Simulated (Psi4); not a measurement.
**SiF2 (SMILES F[Si]F) at SVWN5/def2-TZVP**

What is the vertical ionisation energy of SiF2 at SVWN5/def2-TZVP? 

Program for the calculation: Psi4 1.11.

1 further run of the same task is left out (set aside as unsound or not needed).

**Experimental background.**

The species is the free difluorosilylene molecule, with a singlet ground state, X ¹A₁. All values are taken from reference works.

Geometry offers the most direct comparison. Microwave spectroscopy gives an equilibrium Si–F distance of 1.590 Å and an equilibrium F–Si–F angle of 100.8° [5], which correspond to the minimum of a calculated potential surface. The effective r₀ angle is 101.0° [4]. The rotational constants A₀ = 1.021, B₀ = 0.294 and C₀ = 0.228 cm⁻¹ [4] belong to the ground vibrational level, so constants computed from a static geometry differ from them by vibrational averaging.

For the gas, the symmetric stretch is given as 853 cm⁻¹ and the bend as 344 cm⁻¹ [3]. A second compilation puts the bend at 345 cm⁻¹, listed with matrix data but possibly from gas-phase work, and the symmetric and antisymmetric stretches of the matrix-isolated molecule at 851.5 and 864.6 cm⁻¹ [2]. These are observed fundamentals. Harmonic frequencies should lie above them, by roughly 10 cm⁻¹ for the stretches and less for the bend. The matrix values also contain a shift due to the host, which a calculation on the free molecule leaves out.

The electric dipole moment of the singlet is 1.23 ± 0.02 D [1].

Two excited states have r₀ structures from electronic spectroscopy. The triplet ³B₁ has a bond length of 1.586 Å and an angle of 113.1°, and the singlet ¹B₁ has 1.601 Å and 115.9° [3]. The origin T₀₀ of the triplet lies 26319.478 cm⁻¹ above the ground state [3]. It connects the lowest vibrational levels of the two states, so its counterpart is the adiabatic energy difference corrected for the change in zero-point energy, not the vertical excitation energy. The singlet A ¹B₁ is excited from the ground state at 225 nm in laser-induced fluorescence on fluorine-containing plasmas [6]. That wavelength marks a vibronic transition and is likewise no measure of the vertical energy.

The enthalpy of formation is much less settled. The values for the gas are −638 ± 6 kJ/mol at 298 K [9], −619 ± 17 kJ/mol from tensimetric work [7], −587.85 kJ/mol [8] and −582 kJ/mol from transpiration measurements [7]. The first two agree within their uncertainties. The last two are older values and carry less weight. With 56 kJ/mol between the extremes, the set can expose a gross error in a computed enthalpy but cannot rank good methods.

The first ionisation energy of 11.29 ± 0.1 eV, from retarding-potential-difference electron impact [10], is an old threshold. Later values are lower, near 10.8 eV, and it is a poor target for calculation.

Sources

[1] a printed reference work, on gas-phase electric dipole moments of inorganic molecules
[2] a printed reference work, on vibrational frequencies of triatomic metal halides
[3] a printed reference work, on spectroscopy of triatomic heavy carbene analogs
[4] a printed reference work, on rotational constants and geometry of small molecules
[5] a printed reference work, on gas-phase molecular structures of inorganic molecules
[6] a printed reference work, on laser-induced fluorescence detection of plasma species
[7] a printed reference work, on structures and heats of formation of silylenes
[8] a printed reference work, on thermochemical and exergy tables of inorganic chemicals
[9] a printed reference work, on enthalpies of formation of free radicals
[10] a printed reference work, on ionization and appearance potentials of silicon compounds

This is context; the session makes no direct comparison.

### Step 1. Starting point

SiF2 has 3 atoms, charge 0, and is taken as a singlet. SMILES: `F[Si]F`. The shape is that of a PBE0-D4/def2-TZVP optimisation.

Bond lengths: F1–Si2 1.602 Å, Si2–F3 1.602 Å. Angles: F1–Si2–F3 100.6°.

### Step 2. A single-point energy at SVWN5/def2-TZVP

Contents of calc.py:

```python
import psi4

psi4.set_memory(1600000000)
psi4.set_num_threads(1)
psi4.set_output_file('psi4.out', False)

mol = psi4.geometry("""
0 1
F
Si 1 1.601509
F 2 1.601517 1 100.60967
symmetry c1
""")

options = {'basis': 'def2-TZVP', 'puream': True, 'e_convergence': 1e-09, 'd_convergence': 1e-08, 'scf_type': 'pk', 'dft_radial_points': 99, 'dft_spherical_points': 590}
psi4.set_options(options)

energy_value, wavefunction = psi4.energy("scf", dft_functional={"name": "SVWN5", "x_functionals": {"LDA_X": {}}, "c_functionals": {"LDA_C_VWN": {}}}, molecule=mol, return_wfn=True)
psi4.oeprop(wavefunction, "MULLIKEN_CHARGES", "MAYER_INDICES", "LOWDIN_CHARGES", title="SCF")
print(f'total energy {energy_value:.8f} hartree = {energy_value * 27.211386:.5f} eV')
```

On the command line:

```
$ python calc.py
```

psi4.out:

```text
[...]
  Running in c1 symmetry.
[...]
  Nuclear repulsion =  100.658423604419227
[...]
  Multiplicity = 1
[...]
  Nalpha       = 16
  Nbeta        = 16
[...]
    Number of basis functions: 99
[...]
   @RKS iter   1:  -486.86336019514994   -3.42807e-01   6.16463e-03 DIIS/ADIIS
[...]
   @RKS iter  10:  -486.96985189646375   -2.23963e-11   2.62478e-09 DIIS
[...]
    Orbital Energies [Eh]
    ---------------------
    Doubly Occupied:
       1A    -65.189542     2A    -24.109455     3A    -24.109451
       4A     -5.085662     5A     -3.529787     6A     -3.526324
       7A     -3.522344     8A     -1.108405     9A     -1.086395
      10A     -0.515949    11A     -0.452862    12A     -0.424311
      13A     -0.423508    14A     -0.395274    15A     -0.376109
      16A     -0.265505
[...]
  @RKS Final Energy:  -486.96985189646375
   => Energetics <=
    Nuclear Repulsion Energy =            100.6584236044192266
    One-Electron Energy =                -880.2291304457430670
    Two-Electron Energy =                 331.9855242864154548
    DFT Exchange-Correlation Energy =     -39.3846693415553446
    Empirical Dispersion Energy =           0.0000000000000000
    VV10 Nonlocal Energy =                  0.0000000000000000
    Total Energy =                       -486.9698518964637515
[...]
 Multipole Moments:
 ------------------------------------------------------------------------------------
     Multipole            Electronic (a.u.)      Nuclear  (a.u.)        Total (a.u.)
 ------------------------------------------------------------------------------------
 L = 1.  Multiply by 2.5417464519 to convert [e a0] to [Debye]
 Dipole X            :          0.3179709           -0.6396012           -0.3216303
 Dipole Y            :          0.2639535           -0.5309127           -0.2669592
 Dipole Z            :         -0.0000000            0.0000000           -0.0000000
 Magnitude           :                                                    0.4179872
[...]
  Mulliken Charges: (a.u.)
   Center  Symbol    Alpha    Beta     Spin     Total
       1     F     4.60667  4.60667  0.00000 -0.21334
       2    SI     6.78665  6.78665  0.00000  0.42669
       3     F     4.60667  4.60667  0.00000 -0.21335
   Total alpha = 16.00000, Total beta = 16.00000, Total charge = -0.00000
  Lowdin Charges: (a.u.)
   Center  Symbol    Alpha    Beta     Spin     Total
       1     F     4.48918  4.48918  0.00000  0.02165
       2    SI     7.02165  7.02165  0.00000 -0.04329
       3     F     4.48918  4.48918  0.00000  0.02164
[...]
```

The script printed:

```text
total energy -486.96985190 hartree = -13251.12461 eV
```

Run time: 6.3 s. Hardware: 1 thread of Intel Xeon Platinum 8223CL at 3.00GHz (Skylake/Cascade Lake), shared host; peak memory 0.5 GiB.

### Step 3. The doublet cation: energy and forces at USVWN5/def2-TZVP

Contents of job.py:

```python
import psi4

psi4.set_memory('1600 MB')
psi4.set_num_threads(1)
psi4.set_output_file('output.dat', False)

geom = psi4.geometry("""
1 2
F      0.31426145     2.35611053     0.43350317
Si    -1.12419807    -0.08768329    -0.62379859
F      0.80993662    -2.26842724     0.19029542
units bohr
symmetry c1
no_reorient
no_com
""")

psi4.set_options({
    'basis': 'def2-TZVP',
    'reference': 'uks',
    'puream': True,
    'e_convergence': 1e-09,
    'd_convergence': 1e-08,
    'scf_type': 'pk',
    'dft_radial_points': 99,
    'dft_spherical_points': 590,
    'maxiter': 200,
})

E = psi4.gradient('scf', dft_functional={"name": "SVWN5", "x_functionals": {"LDA_X": {}}, "c_functionals": {"LDA_C_VWN": {}}})
print('gradient / Eh bohr^-1')
print(E.np.round(6))
```

On the command line:

```
$ python job.py
```

output.dat:

```text
[...]
  Running in c1 symmetry.
[...]
  Nuclear repulsion =  100.658413757844158
[...]
  Multiplicity = 2
[...]
  Nalpha       = 16
  Nbeta        = 15
[...]
    Number of basis functions: 99
[...]
   @UKS iter   1:  -486.47522789687446    4.53252e-02   5.28232e-03 ADIIS/DIIS
[...]
   @UKS iter  12:  -486.56234815551142   -1.13687e-13   5.61262e-09 DIIS
[...]
   @S^2 Observed:                7.512323799E-01
[...]
    Orbital Energies [Eh]
    ---------------------
    Alpha Occupied:
       1A    -65.568497     2A    -24.409721     3A    -24.409717
       4A     -5.457776     5A     -3.902898     6A     -3.897691
       7A     -3.896564     8A     -1.397608     9A     -1.374813
      10A     -0.810321    11A     -0.742055    12A     -0.706482
      13A     -0.702841    14A     -0.672130    15A     -0.653524
      16A     -0.602226
    Alpha Virtual:
      17A     -0.420421    18A     -0.318537    19A     -0.273779
      20A     -0.097929    21A     -0.077747    22A     -0.063642
      23A     -0.057395    24A     -0.052142    25A     -0.041600
[...]
  @UKS Final Energy:  -486.56234815551142
   => Energetics <=
    Nuclear Repulsion Energy =            100.6584137578441585
    One-Electron Energy =                -870.1865311070134794
    Two-Electron Energy =                 322.0126946210605183
    DFT Exchange-Correlation Energy =     -39.0469254274026483
    Empirical Dispersion Energy =           0.0000000000000000
    VV10 Nonlocal Energy =                  0.0000000000000000
    Total Energy =                       -486.5623481555114154
[...]
 Multipole Moments:
 ------------------------------------------------------------------------------------
     Multipole            Electronic (a.u.)      Nuclear  (a.u.)        Total (a.u.)
 ------------------------------------------------------------------------------------
 L = 1.  Multiply by 2.5417464519 to convert [e a0] to [Debye]
 Dipole X            :          4.0376534           -5.6209903           -1.5833369
 Dipole Y            :          0.3149274           -0.4384165           -0.1234890
 Dipole Z            :          2.2404265           -3.1189930           -0.8785664
 Magnitude           :                                                    1.8149612
[...]
  -Total Gradient:
     Atom            X                  Y                   Z
    ------   -----------------  -----------------  -----------------
       1        0.031107470629     0.021019451547     0.019327385315
       2       -0.066038580073    -0.005147683516    -0.036643354269
       3        0.035062764498    -0.015861518178     0.017389020045
[...]
```

Standard output:

```text
gradient / Eh bohr^-1
[[ 0.031107  0.021019  0.019327]
 [-0.066039 -0.005148 -0.036643]
 [ 0.035063 -0.015862  0.017389]]
```

It took 16 s on 1 thread of Intel Xeon Platinum 8223CL at 3.00GHz (Skylake/Cascade Lake), shared host; peak memory 0.5 GiB.

### Step 4. What came out

At SVWN5/def2-TZVP:

```
                                          quantity          value
                        singlet SiF2: total energy  -486.96985 Eh
                       singlet SiF2: dipole moment         1.06 D
                         singlet SiF2: HOMO energy       -7.22 eV
                         singlet SiF2: LUMO energy       -3.14 eV
                       singlet SiF2: HOMO–LUMO gap        4.09 eV
                      doublet cation: total energy  -486.56235 Eh
doublet cation: HOMO energy (highest over α and β)      -16.39 eV
 doublet cation: LUMO energy (lowest over α and β)      -14.91 eV
                              doublet cation: ⟨S²⟩          0.751
          doublet cation: largest force on an atom     3.893 eV/Å
vertical ionisation energy (to the doublet cation)      11.089 eV
```

**Reading.** Removing an electron at fixed nuclei costs 11.09 eV (1070 kJ/mol). −ε(HOMO) before ionisation, 7.22 eV, is 3.86 eV below this ionisation energy.
